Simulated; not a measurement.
# TiCl4: geometry at several levels

Wanted for TiCl4: geometry at several levels.

Program: an electronic-structure code. Level of theory: the levels named in each step. These are calculated values, not measurements.

## Step 1: The system as given

Bond lengths: Cl1–Ti2 2.111 Å, Ti2–Cl3 2.111 Å, Ti2–Cl4 2.111 Å, Ti2–Cl5 2.111 Å. Angles: Cl1–Ti2–Cl3 109.5°, Cl1–Ti2–Cl4 109.5°, Cl1–Ti2–Cl5 109.5°, Cl3–Ti2–Cl4 109.5°, Cl3–Ti2–Cl5 109.5°, Cl4–Ti2–Cl5 109.5°.

As a file:

```xyz
5

Cl    1.8265   -0.7774    0.7187
Ti   -0.0002    0.0003    0.0002
Cl   -1.0201   -1.4929   -1.0898
Cl   -1.1905    0.6197    1.6295
Cl    0.3840    1.6510   -1.2584
```

## Step 2: A rough first relaxation, PBE-D4/def2-SVP

Input file input.yaml:

```yaml
crystal:
  periodic: [false, false, false]
  atoms:
    - { symbol: Cl, position_ang: [1.82646, -0.77738, 0.71871] }
    - { symbol: Ti, position_ang: [-0.00022, 0.00032, 0.00024] }
    - { symbol: Cl, position_ang: [-1.0201, -1.49285, -1.08977] }
    - { symbol: Cl, position_ang: [-1.19055, 0.61968, 1.62954] }
    - { symbol: Cl, position_ang: [0.38404, 1.65098, -1.25841] }
basis:
  gaussian: { orbitals: def2-SVP }
hamiltonian:
  xc: pbe
  dispersion: d4
relax:
  f_tol: 0.03
  max_steps: 200
```

The run is started by

```bash
$ dft run input.yaml --threads 4 --pin off --max-ram 10240MiB --backend cpu --events-out ev --progress --plain --runs-dir out
```

The runs that follow: Relaxation, r2SCAN-D4/def2-TZVPP; Relaxation, B3LYP-D4/def2-TZVPP.

Q: Predict the outcome of this session. Wanted: Cl1–Ti2 at B3LYP-D4/def2-TZVPP; Ti2–Cl3 at B3LYP-D4/def2-TZVPP; Ti2–Cl4 at B3LYP-D4/def2-TZVPP.

The runs gave:

| quantity | value |
| --- | --- |
| Cl1–Ti2 at B3LYP-D4/def2-TZVPP | 2.179 Å |
| Ti2–Cl3 at B3LYP-D4/def2-TZVPP | 2.179 Å |
| Ti2–Cl4 at B3LYP-D4/def2-TZVPP | 2.179 Å |

What this shows: The Cl–Ti distance spreads over 0.004 Å, from r2SCAN-D4/def2-TZVPP (shortest) to B3LYP-D4/def2-TZVPP.

**Sources of the measured values.**

Titanium tetrachloride, TiCl₄: the free molecule in the gas

The values below describe the tetrahedral molecule in the gas phase and are all taken from reference works, so they serve as general benchmarks rather than fine tests of a calculation.

Electron diffraction gives a Ti–Cl bond length of 2.170 Å [7]. Vibrational averaging makes a length measured in this way slightly greater than that at the minimum of the potential energy, by roughly a few thousandths of an ångström.

Vibrational spectroscopy gives all four fundamentals. One compilation puts the symmetric stretch ν₁ (A₁) at 389 cm⁻¹, the doubly degenerate bend ν₂ (E) at 114 cm⁻¹, the antisymmetric stretch ν₃ (F₂) at 498 cm⁻¹ and the triply degenerate bend ν₄ (F₂) at 136 cm⁻¹ [8].

Photoelectron spectroscopy places the lowest ionisation, from chlorine 3p π orbitals, at 11.8 eV, and a second ionisation of the same orbital character at 12.78 eV [3]. Another compilation gives a vertical ionisation energy of 11.78 eV for the t₁ orbital [4], which matches the first of these within rounding. The second band, about 1.0 eV higher, is to be compared with a deeper level and not with the first ionisation energy.

Thermochemical compilations give a standard enthalpy of formation of the gas from the elements of −763.2 kJ/mol [1], and −763.161 kJ/mol at 298 K [2]. These are the same number after rounding, and the agreement need not mean independent measurements. The standard entropy of the gas at 298 K is 354.8 J/(mol K) [6].

For the electric response, the tabulated average dipole polarizability of the ground state is 16.4 × 10⁻²⁴ cm³ [5], equivalent to 16.4 Å³.

Sources

[1] a printed reference work, on standard thermodynamic data of inorganic and organic substances
[2] a printed reference work, on thermochemical data of inorganic substances
[3] a printed reference work, on electronic spectra of transition-metal halide and oxide molecules
[4] a printed reference work, on photoelectron ionization energies of small inorganic molecules
[5] a printed reference work, on average electric dipole polarizabilities of molecules
[6] a printed reference work, on thermochemistry of titanium hydride, halides, oxides, carbide, nitride
[7] a printed reference work, on gas-phase molecular structures of inorganic molecules
[8] a printed reference work, on vibrational frequencies of tetrahedral halogeno compounds

Time and hardware: 3 timed runs behind this (inputs of 5 atoms) took 5.2 to 28 s of wall time each, on 4 threads of Intel Xeon at 2.7 GHz. For example: r2SCAN-D4/def2-TZVPP relaxation, 17 s; B3LYP-D4/def2-TZVPP relaxation, 28 s. Each time covers all that its run computed. The hosts were shared, so the times are rough. The program was a development build.
